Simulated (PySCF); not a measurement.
# SiH4 (SMILES [H][Si]([H])([H])[H]): r2SCAN/STO-3G

Aim: the energy change on altering one bond length of SiH4 at r2SCAN/STO-3G, from 2 runs. The job is set up through a Python script.

Program for the calculation: PySCF 2.14.0.

13 further runs of the same task are left out: 1 that didn't finish, 12 set aside as unsound or not needed.

**What is known from experiment.**

All values here are for the gas-phase molecule and come from reference works, so they suit general comparison rather than fine tests. The Si–H bond length is given as 1.480 ± 0.005 Å [3], with 1.479 Å [1] and 1.481 Å [2] beside it.

The vibrational fundamentals include the symmetric stretch ν₁ (a₁) at 2187.0 cm⁻¹, the antisymmetric stretch ν₃ (t₂) at 2190.6 cm⁻¹ and the bend ν₄ (t₂) at 914.2 cm⁻¹ [7]. Anharmonicity puts the observed stretches roughly 80 cm⁻¹ below harmonic frequencies, far more than the gap between the two.

The standard enthalpy of formation of the gas is 34.3 kJ/mol [4]; another compilation gives 8.2 kcal/mol at 298.15 K [6], which is the same value within rounding. Relative to a static reaction energy from solid silicon and H₂, zero-point motion raises the enthalpy by about 20 kJ/mol, and thermal terms at room temperature lower it by about 10 kJ/mol.

The first ionisation energy is 11.00 ± 0.02 eV [10]. This corresponds to the adiabatic threshold; vertical ionisation lies more than 1 eV higher, because the cation distorts strongly from the tetrahedral shape.

For the Si 2p core level, Rydberg series limits in soft X-ray absorption lie at 107.2 eV (2p₃/₂) and 107.8 eV (2p₁/₂) [9]. The difference of 0.6 eV is the spin-orbit splitting. Photoelectron spectroscopy gives a Si 2p binding energy of 107.1 eV [12], slightly below both limits.

Gas-kinetic measurements give Arrhenius activation energies for hydrogen abstraction. For attack by CF₃ they are 4.9 kcal/mol with SiH₄ and 6.0 kcal/mol with SiD₄; for CH₃ they are 6.9 and 8.2 kcal/mol [8]. Deuteration thus raises the activation energy by 1.1 and 1.3 kcal/mol, in the direction expected from the lower zero-point energy of the Si–D bond. These are fitted rate parameters, not classical barrier heights.

The remaining values are less secure. The bend ν₂ (e) is listed at 974.6 cm⁻¹ [7], a little above the usual value of about 970 cm⁻¹. Stretching frequencies of 2180 cm⁻¹ (symmetric) and 2183 cm⁻¹ (antisymmetric) [1] are old and several cm⁻¹ too low. A formation enthalpy of 30.54 kJ/mol [5] is likewise an older figure, below the now usual 34 kJ/mol. The average dipole polarizability of 5.44 × 10⁻²⁴ cm³ [11] is unusually high, the usual value being about 4.8 × 10⁻²⁴ cm³.

Sources

[1] a printed reference work, on XH stretching frequencies of simple hydrides
[2] a printed reference work, on equilibrium geometries of small hydride molecules
[3] a printed reference work, on bond lengths and angles of inorganic molecules
[4] a printed reference work, on standard thermodynamic data of inorganic substances
[5] a printed reference work, on standard thermochemical data of inorganic and organic substances
[6] a printed reference work, on standard thermochemical properties of inorganic compounds
[7] a printed reference work, on vibrational frequencies of small polyatomic molecules
[8] a printed reference work, on gas-phase hydrogen abstraction by radicals from silanes
[9] a printed reference work, on synchrotron absorption and photoionization spectroscopy of molecules
[10] a printed reference work, on ionisation energies of gas-phase atoms and small molecules
[11] a printed reference work, on average electric dipole polarizabilities of molecules
[12] a printed reference work, on core-level binding energies from photoelectron spectroscopy

This is context; the session makes no direct comparison.

### Step 1. Starting point

SiH4: 5 atoms, total charge 0, spin state singlet. As SMILES, `[H][Si]([H])([H])[H]`. The coordinates come from a GFN2-xTB relaxation.

Bond lengths: Si1–H2 1.461 Å, Si1–H3 1.461 Å, Si1–H4 1.461 Å, Si1–H5 1.461 Å. Angles: H2–Si1–H3 109.5°, H2–Si1–H4 109.5°, H2–Si1–H5 109.5°, H3–Si1–H4 109.5°, H3–Si1–H5 109.5°, H4–Si1–H5 109.5°.

### Step 2. The energy at r2SCAN/STO-3G

calc.py reads:

```python
from pyscf import gto, dft

mol = gto.Mole()
mol.atom = '''
Si     0.000113    -0.000076     0.000170
H      0.021354    -0.036717     2.760663
H      2.595444     0.021278    -0.940630
H     -1.316345     2.261435    -0.880083
H     -1.300566    -2.245921    -0.940120
'''
mol.max_memory = 1860
mol.basis = 'sto-3g'
mol.verbose = 3
mol.unit = 'bohr'
mol.build()

calc0 = dft.RKS(mol)
calc0.xc = 'r2scan'
calc0.conv_tol = 1e-10
calc0.grids.level = 5
calc0.kernel()
if not calc0.converged:
    calc0 = calc0.newton().run(calc0.mo_coeff, calc0.mo_occ)

etot = calc0.e_tot
print('Final energy', etot)
```

Command:

```console
$ OMP_NUM_THREADS=1 python calc.py
```

Output:

```text
converged SCF energy = -288.492619166429
Final energy -288.4926191664288
```

It took 1.9 s on 1 thread of Arm Neoverse V1, shared host; peak memory 0.17 GiB.

### Step 3. The distorted shape

input.py reads:

```python
from pyscf import gto, dft

molecule = gto.M(
    atom='''
Si  -1.098660  -0.009080   0.398373
H   -1.087420  -0.028470   1.859163
H    1.373450   0.011260  -0.497760
H   -1.795300   1.187660  -0.067437
H   -1.786950  -1.197530  -0.099207
''',
    basis='sto-3g',
    verbose=3,
    max_memory=1860,
    spin=0,
    charge=0,
)

mf = dft.RKS(molecule)
mf.xc = 'r2scan'
mf.grids.level = 5
mf.conv_tol = 1e-10
mf.kernel()
if not mf.converged:
    mf = mf.newton().run(mf.mo_coeff, mf.mo_occ)

e_tot = mf.e_tot
print(f'total energy: {e_tot:.8f} hartree')
```

Command:

```console
$ OMP_NUM_THREADS=1 python input.py
```

Output:

```text
converged SCF energy = -288.305466860942
total energy: -288.30546686 hartree
```

It took 3.6 s on 1 thread of Arm Neoverse V1, shared host; peak memory 0.17 GiB.

### Step 4. What came out

Level: r2SCAN/STO-3G.

| quantity | value |
| --- | --- |
| first shape: total energy | -288.49262 Eh |
| first shape: dipole moment | 0.00 D |
| first shape: HOMO energy | -7.20 eV |
| first shape: LUMO energy | 8.27 eV |
| first shape: HOMO–LUMO gap | 15.47 eV |
| distorted shape: total energy | -288.30547 Eh |
| distorted shape: dipole moment | 1.01 D |
| distorted shape: HOMO energy | -3.56 eV |
| distorted shape: LUMO energy | -0.27 eV |
| distorted shape: HOMO–LUMO gap | 3.29 eV |
| energy change with the Si1–H3 bond stretched from 1.461 to 2.630 Å | 5.093 eV |

One bond (distorted shape) is far stretched, which a spin-restricted single reference describes badly; a broken-symmetry solution may lie lower. With the Si1–H3 bond stretched from 1.461 to 2.630 Å the energy rises by 5.09 eV (491 kJ/mol). The first shape isn't relaxed at this level, so the change isn't measured from a minimum. A restricted reference can't describe the breaking bond well at this length. The minimal basis adds a large error of its own. Mulliken charges (first shape) run from -0.12 on H5 to +0.49 on Si1.
